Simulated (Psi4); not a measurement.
# B3LYP/def2-QZVP (sweep point 5) run of SiH2 (SMILES [SiH2])

What is the vertical singlet–triplet gap of SiH2 at B3LYP/def2-QZVP (sweep point 5)? 

The calculation is run with Psi4 1.11.

**Experimental background.**

Silylene is a bent molecule with a singlet ground state, in which silicon keeps a lone pair of largely s character and binds the two hydrogens mainly through its p orbitals, so that the H–Si–H angle lies close to a right angle. Reference works give this angle as 92.5° [1] and, for the effective r₀ structure, 92.1° [4]; the Si–H bond length is given as 0.1516 nm [1].

The compiled rotational constants of the ground vibrational level are A₀ = 8.096 cm⁻¹, B₀ = 7.021 cm⁻¹ and C₀ = 3.700 cm⁻¹ [4]. Zero-point motion lowers them slightly, by roughly 2% or less, from the constants of the static equilibrium geometry.

The lone pair also governs the lowest singlet excitation, Ã ¹B₁ ← X̃¹A₁, which promotes one of its electrons into the empty out-of-plane p orbital. Laser-induced fluorescence in silane or disilane plasmas uses excitation at 580 nm [5]. This wavelength pumps a single vibronic band, and is neither an absorption maximum nor a vertical excitation energy.

For the energy of forming the molecule from the elements, a reference work gives an enthalpy of 273 ± 2 kJ/mol for the singlet at 298 K [3]. Older compiled values are lower: kinetic work is quoted at 243, 248, 254 ± 5 and 256 ± 5 kJ/mol [1], and another compilation gives 245.2 ± 15 kJ/mol at 298 K [2]. Later work supports a value near 273 kJ/mol, which is therefore the one to set beside a calculation. The comparison requires the singlet state, since the triplet lies well above it. As compiled figures, these values suit a general check of structure and energetics better than a fine test of method.

Sources

[1] a printed reference work, on structures and heats of formation of silylenes
[2] a printed reference work, on heats of formation of free radicals
[3] a printed reference work, on enthalpies of formation of free radicals
[4] a printed reference work, on rotational constants and geometry of small molecules
[5] a printed reference work, on laser-induced fluorescence detection of plasma species

This is context; the session makes no direct comparison.

### 1 Starting point

The species is SiH2 (3 atoms), meant as a singlet with charge 0. As SMILES, `[SiH2]`. The coordinates come from a PBE0-D4/def2-TZVP relaxation.

Bond lengths: Si1–H2 1.525 Å, Si1–H3 1.525 Å. Angles: H2–Si1–H3 91.2°.

### 2 The energy at B3LYP/def2-QZVP (sweep point 5)

calc.py reads:

```python
import psi4

psi4.set_memory(1600000000)
psi4.set_num_threads(1)
psi4.core.set_output_file('run.log', False)

molecule = psi4.geometry("""
0 1
Si    -0.491200     0.468600    -0.213600
H      0.840300     0.578600     0.522500
H     -0.349100    -1.047200    -0.308900
symmetry c1
""")

options = {'puream': True, 'scf_type': 'pk', 'dft_radial_points': 99, 'dft_spherical_points': 590}
psi4.set_options(options)

energy_value = psi4.energy('b3lyp/def2-QZVP', molecule=molecule)
print(f'b3lyp/def2-QZVP energy: {energy_value:.10f} Eh')
```

Run with:

```bash
$ python calc.py
```

run.log:

```text
[...]
  Running in c1 symmetry.
[...]
  Nuclear repulsion =    9.956246036569164
[...]
  Multiplicity = 1
[...]
  Nalpha       = 8
  Nbeta        = 8
[...]
    Number of basis functions: 130
[...]
   @RKS iter   1:  -290.61574519017603   -3.65435e-01   2.53731e-03 DIIS/ADIIS
[...]
   @RKS iter   6:  -290.65230004437603   -1.32265e-07   2.10627e-07 DIIS
[...]
    Orbital Energies [Eh]
    ---------------------
    Doubly Occupied:
       1A    -66.131791     2A     -5.294721     3A     -3.658428
       4A     -3.649774     5A     -3.647202     6A     -0.509409
       7A     -0.330530     8A     -0.247128
[...]
  @RKS Final Energy:  -290.65230004437603
   => Energetics <=
    Nuclear Repulsion Energy =              9.9562460365691638
    One-Electron Energy =                -421.8697061802108124
    Two-Electron Energy =                 138.6653707001151759
    DFT Exchange-Correlation Energy =     -17.4042106008495345
    Empirical Dispersion Energy =           0.0000000000000000
    VV10 Nonlocal Energy =                  0.0000000000000000
    Total Energy =                       -290.6523000443760338
[...]
 Multipole Moments:
 ------------------------------------------------------------------------------------
     Multipole            Electronic (a.u.)      Nuclear  (a.u.)        Total (a.u.)
 ------------------------------------------------------------------------------------
 L = 1.  Multiply by 2.5417464519 to convert [e a0] to [Debye]
 Dipole X            :         -1.3818103            1.3986185            0.0168082
 Dipole Y            :          1.2196146           -1.2344223           -0.0148077
 Dipole Z            :          0.0000000            0.0000000            0.0000000
 Magnitude           :                                                    0.0224005
[...]
```

The script printed:

```text
b3lyp/def2-QZVP energy: -290.6523000444 Eh
```

Wall time 6 s (1 thread of AMD EPYC 9R45 (Zen 5), shared host); peak memory 0.92 GiB.

### 3 The triplet

calc.py reads:

```python
import psi4

psi4.set_memory(1600000000)
psi4.set_num_threads(1)
psi4.core.set_output_file('h2si.out', False)

molecule = psi4.geometry("""
0 3
Si    -0.491200     0.468600    -0.213600
H      0.840300     0.578600     0.522500
H     -0.349100    -1.047200    -0.308900
symmetry c1
""")

psi4.set_options({
    'reference': 'uks',
    'puream': True,
    'scf_type': 'pk',
    'dft_radial_points': 99,
    'dft_spherical_points': 590,
    'maxiter': 150,
})

e_tot = psi4.energy("b3lyp/def2-QZVP")
print(f'total energy {e_tot:.8f} hartree = {e_tot * 27.211386:.5f} eV')
```

Run with:

```bash
$ python calc.py
```

h2si.out:

```text
[...]
  Running in c1 symmetry.
[...]
  Nuclear repulsion =    9.956246036569164
[...]
  Multiplicity = 3
[...]
  Nalpha       = 9
  Nbeta        = 7
[...]
    Number of basis functions: 130
[...]
   @UKS iter   1:  -290.55862722203972   -3.08317e-01   2.72243e-03 DIIS/ADIIS
[...]
   @UKS iter   7:  -290.60479152370397   -5.49803e-08   4.14316e-07 DIIS
[...]
   @S^2 Observed:                2.002196452E+00
[...]
    Orbital Energies [Eh]
    ---------------------
    Alpha Occupied:
       1A    -66.137840     2A     -5.301986     3A     -3.662811
       4A     -3.661744     5A     -3.657048     6A     -0.532695
       7A     -0.344474     8A     -0.298009     9A     -0.200614
    Alpha Virtual:
      10A     -0.005365    11A      0.028462    12A      0.082143
      13A      0.095361    14A      0.097722    15A      0.104314
      16A      0.119778    17A      0.122841    18A      0.129409
      19A      0.199031    20A      0.249155    21A      0.301371
      22A      0.326991    23A      0.525266    24A      0.526184
      25A      0.537102    26A      0.553813    27A      0.557597
[...]
  @UKS Final Energy:  -290.60479152370397
   => Energetics <=
    Nuclear Repulsion Energy =              9.9562460365691638
    One-Electron Energy =                -421.7403684160946682
    Two-Electron Energy =                 138.5738017587694060
    DFT Exchange-Correlation Energy =     -17.3944709029478553
    Empirical Dispersion Energy =           0.0000000000000000
    VV10 Nonlocal Energy =                  0.0000000000000000
    Total Energy =                       -290.6047915237039092
[...]
 Multipole Moments:
 ------------------------------------------------------------------------------------
     Multipole            Electronic (a.u.)      Nuclear  (a.u.)        Total (a.u.)
 ------------------------------------------------------------------------------------
 L = 1.  Multiply by 2.5417464519 to convert [e a0] to [Debye]
 Dipole X            :         -1.5905045            1.3986185           -0.1918861
 Dipole Y            :          1.4037946           -1.2344223            0.1693723
 Dipole Z            :         -0.0000000            0.0000000           -0.0000000
 Magnitude           :                                                    0.2559439
[...]
```

On the terminal:

```text
total energy -290.60479152 hartree = -7907.75916 eV
```

It took 9.6 s on 1 thread of AMD EPYC 9R45 (Zen 5), shared host; peak memory 0.92 GiB.

### 4 Summary of results

Level: B3LYP/def2-QZVP (sweep point 5).

```
                                        quantity          value
                           singlet: total energy  -290.65230 Eh
                          singlet: dipole moment         0.06 D
                            singlet: HOMO energy       -6.72 eV
                            singlet: LUMO energy       -3.32 eV
                          singlet: HOMO–LUMO gap        3.40 eV
                           triplet: total energy  -290.60479 Eh
                          triplet: dipole moment         0.65 D
     triplet: HOMO energy (highest over α and β)       -5.46 eV
      triplet: LUMO energy (lowest over α and β)       -4.63 eV
                                   triplet: ⟨S²⟩          2.002
vertical energy of the triplet above the singlet       1.293 eV
```

In words: At this shape the triplet lies 1.29 eV (125 kJ/mol) above the singlet.
